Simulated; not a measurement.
# TePb (Fm-3m): calculation of the dielectric tensor and Born charges

A script is to give a calculation of the dielectric tensor and Born charges; the system is TePb (Fm-3m).

Computed with an electronic-structure code, driven from Python. Level of theory: DFT PBE, plane waves, PAW.

## 1. The structure

The structure is cubic, space group Fm-3m (No. 225). The conventional cell has a = 6.462 Å, b = 6.462 Å, c = 6.462 Å, α = 90.00°, β = 90.00°, γ = 90.00°. Te (site symmetry m-3m) has 6 Pb at 3.23 Å as nearest neighbours. Pb (site symmetry m-3m) is surrounded by 6 Te at 3.23 Å.

No structure file is read: the coordinates are typed or built in the script.

## 2. Script

tepb_eps.py reads:

```python
"""Response of TePb to an electric field."""

import dft as az
from ase import Atoms
import numpy as np


def main() -> None:
    atoms = Atoms(
        ["Te", "Pb"],
        scaled_positions=[
            (0.5, 0.5, 0.5),
            (0.0, 0.0, 0.0),
        ],
        cell=[
            (0.0, 3.231, 3.231),
            (3.231, 0.0, 3.231),
            (3.231, 3.231, 0.0),
        ],
        pbc=True,
    )
    xtal = az.Crystal.from_ase(atoms)

    # an insulator: whole occupations
    calculation = xtal.calculation()
    calculation = calculation.functional("pbe").basis(470, density_ratio=6)
    calculation = calculation.mixing("broyden", preconditioner="none").eigensolver("davidson")
    calculation = calculation.kpoints(3, 3, 3)
    calculation = calculation.occupations("fixed").dielectric()
    outcome = calculation.run()
    response = outcome.dielectric
    eps = np.asarray(response.eps_inf)

    print(f"mean eps_inf {np.trace(eps) / 3:.3f}, fraction of exact exchange 1/eps = {3 / np.trace(eps):.3f}")
    print(np.array2string(eps, precision=3, suppress_small=True))
    for site, z in zip(outcome.lattice.sites, response.zstar_e):
        print(f"{site.symbol:2s} Z* trace/3 = {np.trace(z) / 3:+.3f} e")
    print(f"charge neutrality missed by {response.zstar_sum_residual_pre_e:.4f} e before the sum rule")


if __name__ == "__main__":
    main()
```

## 3. What the engine is handed

The package turns the script's settings into the engine's input:

```yaml
crystal:
  lattice:
    - [0.0, 3.231, 3.231]
    - [3.231, 0.0, 3.231]
    - [3.231, 3.231, 0.0]
  atoms:
    - { symbol: Te, position: [0.5, 0.5, 0.5] }
    - { symbol: Pb, position: [0.0, 0.0, 0.0] }
basis:
  ecutwfc: 470.0
  ecutrho_ratio: 6
kpoints:
  mp_grid:
    grid: [3, 3, 3]
hamiltonian:
  xc: pbe
scf:
  mixing:
    algorithm: broyden
    preconditioner: none
  occupations:
    method: fixed
  eigensolver:
    kind: davidson
dielectric: {}
```

## 4. Launch

Command:

```bash
$ python tepb_eps.py
```

Without the output at hand: what should come out? Wanted: free energy; gap on the mesh; electronic dielectric constant; largest mean Born charge.

The runs gave:

| quantity | value |
| --- | --- |
| free energy | -18887.2140 eV (-9443.6070 eV/atom) |
| gap on the mesh | 1.84 eV |
| electronic dielectric constant | 28.61 |
| largest mean Born charge | -5.84 e on Te |

**Reading.** The mean electronic dielectric constant of 28.61 means a refractive index near 5.35 below the gap, the same along all axes. The ions' share of the static constant isn't in it. A measured high-frequency dielectric constant of TePb is 32.8 (300 K; a printed reference work, monograph); the calculated 28.61 misses it by -12.8 %. 2 values of this kind are on record (32.8 to 36.9); this one was drawn at random. On the mesh the gap is 1.84 eV; the true edges may lie between its points. Measured gap of TePb: 0.19 eV (direct; 4.2 K; a printed reference work, monograph). This calculation gives 1.84 eV (+870.0 %). So large a miss can be the level of theory's own, or it may mean another phase, state or a wrong row. Semilocal functionals underestimate gaps, which is the main cause of such a shortfall; excitons and temperature, left out, lower measured gaps and so can't explain it. Notes:
- With fixed filling the reported Fermi level is the top filled level among the k-points of the SCF.
- Energy and stress may still move on a finer k-point mesh.
- Pressure is positive in compression.
- Spin-orbit coupling, which matters for elements this heavy, is left out.
- This is the electronic (clamped-ion) response; a semilocal gap that is too small tends to raise it. The typed mesh is that of the SCF; the response is solved on denser meshes that the run picks.

**Sources of the measured values.**

From a printed reference work, monograph, for a bulk crystal of TePb: high-frequency dielectric constant 32.8 at 300 K; band gap 0.19 eV (direct) at 4.2 K.

Timing: of two timed runs behind this (inputs of 2 atoms), the shorter needed 90 s of wall time and the longer 91 s, on one thread of Arm Neoverse V1. The hosts were shared, and the program was a development build.
